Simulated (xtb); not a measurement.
# VCl3O (vanadium oxytrichloride) at GFN2-xTB

We compute an optimisation with harmonic vibrations of VCl3O (vanadium oxytrichloride). 

The calculation is run with xtb 6.7.1.

2 further runs of the same task are left out: 2 set aside as unsound or not needed.

**What is known from experiment.**

All the values here are compiled ones for the gas and suit a general check better than a fine test.

The standard enthalpy of formation is −695.6 kJ/mol [1]. It is counted from the elements, so a molecular calculation reaches it only through a reaction scheme or through the enthalpies of formation of the atoms. The standard molar entropy is 344.2 J/(mol K) [1]; it tests the computed geometry and the low-frequency bending modes more than the electronic energy.

Two vibrational fundamentals are given, ν₁ at 1042 cm⁻¹ and ν₂ at 408 cm⁻¹ [2]. In the C₃ᵥ molecule these are the V=O stretch and the symmetric V–Cl stretch, both totally symmetric.

The first band in the gas-phase photoelectron spectrum lies at 11.84 eV [3]. Vanadium(V) has no d electrons, so this ionisation removes an electron of mainly chlorine lone-pair character.

The dipole moment is 0.3 D [4]. It is the small remainder of opposed V=O and V–Cl contributions, and a calculation is better judged by its absolute error than by its relative one.

Absorption maxima at 333 and 244 nm come from work of 1957 [5]. They correspond to roughly 3.7 and 5.1 eV and belong to ligand-to-metal charge transfer. A band maximum is best compared with a simulated absorption profile, since several transitions may contribute to it.

Sources

[1] a printed reference work, on thermodynamic data of vanadium compounds and ions
[2] a printed reference work, on rotational constants, vibrational frequencies and rotation barriers of molecules
[3] a printed reference work, on photoelectron spectra of gaseous metal halides and oxides
[4] a printed reference work, on dielectric and dipole properties of inorganic substances
[5] a printed reference work, on UV-visible absorption of metal halide vapours

This is context; the session makes no direct comparison.

**1. The system as given**

VCl3O has 5 atoms, charge 0, and is taken as a singlet. As SMILES, `[O]=[V]([Cl])([Cl])[Cl]`. The shape comes from GFN2-xTB, which is rough for such elements, and wasn't checked as a minimum. The run starts from this shape.

Bond lengths: V1–O2 1.519 Å, V1–Cl3 2.004 Å, V1–Cl4 2.004 Å, V1–Cl5 2.004 Å. Angles: O2–V1–Cl3 110.2°, O2–V1–Cl4 110.3°, O2–V1–Cl5 110.0°, Cl3–V1–Cl4 108.9°, Cl3–V1–Cl5 108.8°, Cl4–V1–Cl5 108.5°.

**2. An optimisation with harmonic vibrations at GFN2-xTB**

Input file start.xyz:

```xyz
5

V      0.00184000     0.00064000     0.11126000
O      0.00794000    -0.01587000     1.62986000
Cl     1.87996000     0.00825000    -0.58809000
Cl    -0.94973000     1.63027000    -0.56355000
Cl    -0.94001000    -1.62329000    -0.58947000
```

Run with:

```console
xtb -u 0 --gfn2 --ohess vtight -P 1 -- start.xyz | tee run.log
```

Standard output:

```text
* xtb version 6.7.1
[...]
          :  # basis functions                  44          :
[...]
          :  # electrons                        32          :
[...]
          :  Hamiltonian                  GFN2-xTB          :
[...]
          :  net charge                          0          :
          :  unpaired electrons                  0          :
[...]
   *** convergence criteria satisfied after 22 iterations ***
[...]
   *** GEOMETRY OPTIMIZATION CONVERGED AFTER 5 ITERATIONS ***
[...]
   *** convergence criteria satisfied after 3 iterations ***
[...]
         ::                     SUMMARY                     ::
         :::::::::::::::::::::::::::::::::::::::::::::::::::::
         :: total energy             -19.814228195544 Eh    ::
         :: gradient norm              0.000060036430 Eh/a0 ::
         :: HOMO-LUMO gap              2.950041128571 eV    ::
         ::.................................................::
         :: SCC energy               -19.875134091903 Eh    ::
         :: -> isotropic ES            0.034366005114 Eh    ::
         :: -> anisotropic ES          0.001612361762 Eh    ::
         :: -> anisotropic XC         -0.003372377385 Eh    ::
         :: -> dispersion             -0.005358422293 Eh    ::
         :: repulsion energy           0.060905896359 Eh    ::
         :: add. restraining           0.000000000000 Eh    ::
         :: total charge              -0.000000000000 e     ::
         :::::::::::::::::::::::::::::::::::::::::::::::::::::
[...]
        16        2.0000           -0.4656340             -12.6705 (HOMO)
        17                         -0.3572227              -9.7205 (LUMO)
[...]
     #   Z          covCN         q      C6AA      α(0)
     1  23 V        3.055     0.418   142.468    23.959
     2   8 O        0.738    -0.311    20.026     5.997
     3  17 Cl       0.785    -0.036   100.142    15.308
     4  17 Cl       0.785    -0.036   100.145    15.308
     5  17 Cl       0.785    -0.036   100.141    15.308
[...]
molecular dipole:
                 x           y           z       tot (Debye)
 q only:       -0.003       0.006      -0.752
   full:       -0.006       0.011      -1.227       3.118
molecular quadrupole (traceless):
[...]
 projected vibrational frequencies (cm⁻¹)
eigval :       -0.00    -0.00    -0.00     0.00     0.00     0.00
eigval :      143.75   143.84   173.32   219.30   219.35   384.68
eigval :      451.01   451.11  1004.29
 reduced masses (amu)
   1: 34.24   2: 37.25   3: 36.89   4: 34.40   5: 34.97   6: 35.99   7: 36.04   8: 36.03
   9: 38.61  10: 24.17  11: 24.18  12: 36.38  13: 43.05  14: 43.05  15: 24.64
 IR intensities (km·mol⁻¹)
   1:  1.16   2:  0.07   3:  0.45   4:  0.61   5:  0.65   6:  0.33   7:  0.00   8:  0.00
[...]
          | TOTAL ENERGY              -19.814228195652 Eh   |
          | TOTAL ENTHALPY            -19.799321560439 Eh   |
          | TOTAL FREE ENERGY         -19.838394078802 Eh   |
          | GRADIENT NORM               0.000059989409 Eh/α |
[...]
```

Standard error:

```text
normal termination of xtb
```

It also wrote vibspectrum:

```text
$vibrational spectrum
#  mode     symmetry     wave number   IR intensity    selection rules
#                         cm**(-1)      (km*mol⁻¹)        IR
     1                      -0.00         0.00000          -
     2                      -0.00         0.00000          -
     3                      -0.00         0.00000          -
     4                       0.00         0.00000          -
     5                       0.00         0.00000          -
     6                       0.00         0.00000          -
     7        a            143.75         0.00238         NO
     8        a            143.84         0.00077         NO
     9        a            173.32         0.01484         YES
    10        a            219.30        26.34865         YES
    11        a            219.35        25.94019         YES
    12        a            384.68         0.08583         YES
    13        a            451.01        44.97865         YES
    14        a            451.11        45.50279         YES
    15        a           1004.29        14.92811         YES
$end
```

Wall time 0.17 s (1 thread of AMD EPYC 9R45 (Zen 5), shared host).

**3. Outcome**

At GFN2-xTB:

| quantity | value |
| --- | --- |
| total energy at the end | -19.81423 Eh |
| dipole moment | 3.12 D |
| HOMO energy | -12.67 eV |
| LUMO energy | -9.72 eV |
| HOMO–LUMO gap | 2.95 eV |
| dispersion energy | -14.07 kJ/mol |
| mean polarisability (D4 model) | 75.9 bohr³ |
| lowest harmonic wavenumber | 144 cm⁻¹ |
| highest harmonic wavenumber | 1004 cm⁻¹ |
| zero-point energy | 19.1 kJ/mol |

At the final geometry: Bond lengths: V1–O2 1.519 Å, V1–Cl3 2.004 Å, V1–Cl4 2.004 Å, V1–Cl5 2.004 Å. Angles: O2–V1–Cl3 110.2°, O2–V1–Cl4 110.2°, O2–V1–Cl5 110.2°, Cl3–V1–Cl4 108.8°, Cl3–V1–Cl5 108.7°, Cl4–V1–Cl5 108.8°. All 9 modes are real, so the shape is a minimum at this level. Mulliken charges run from -0.31 on O2 to +0.42 on V1.
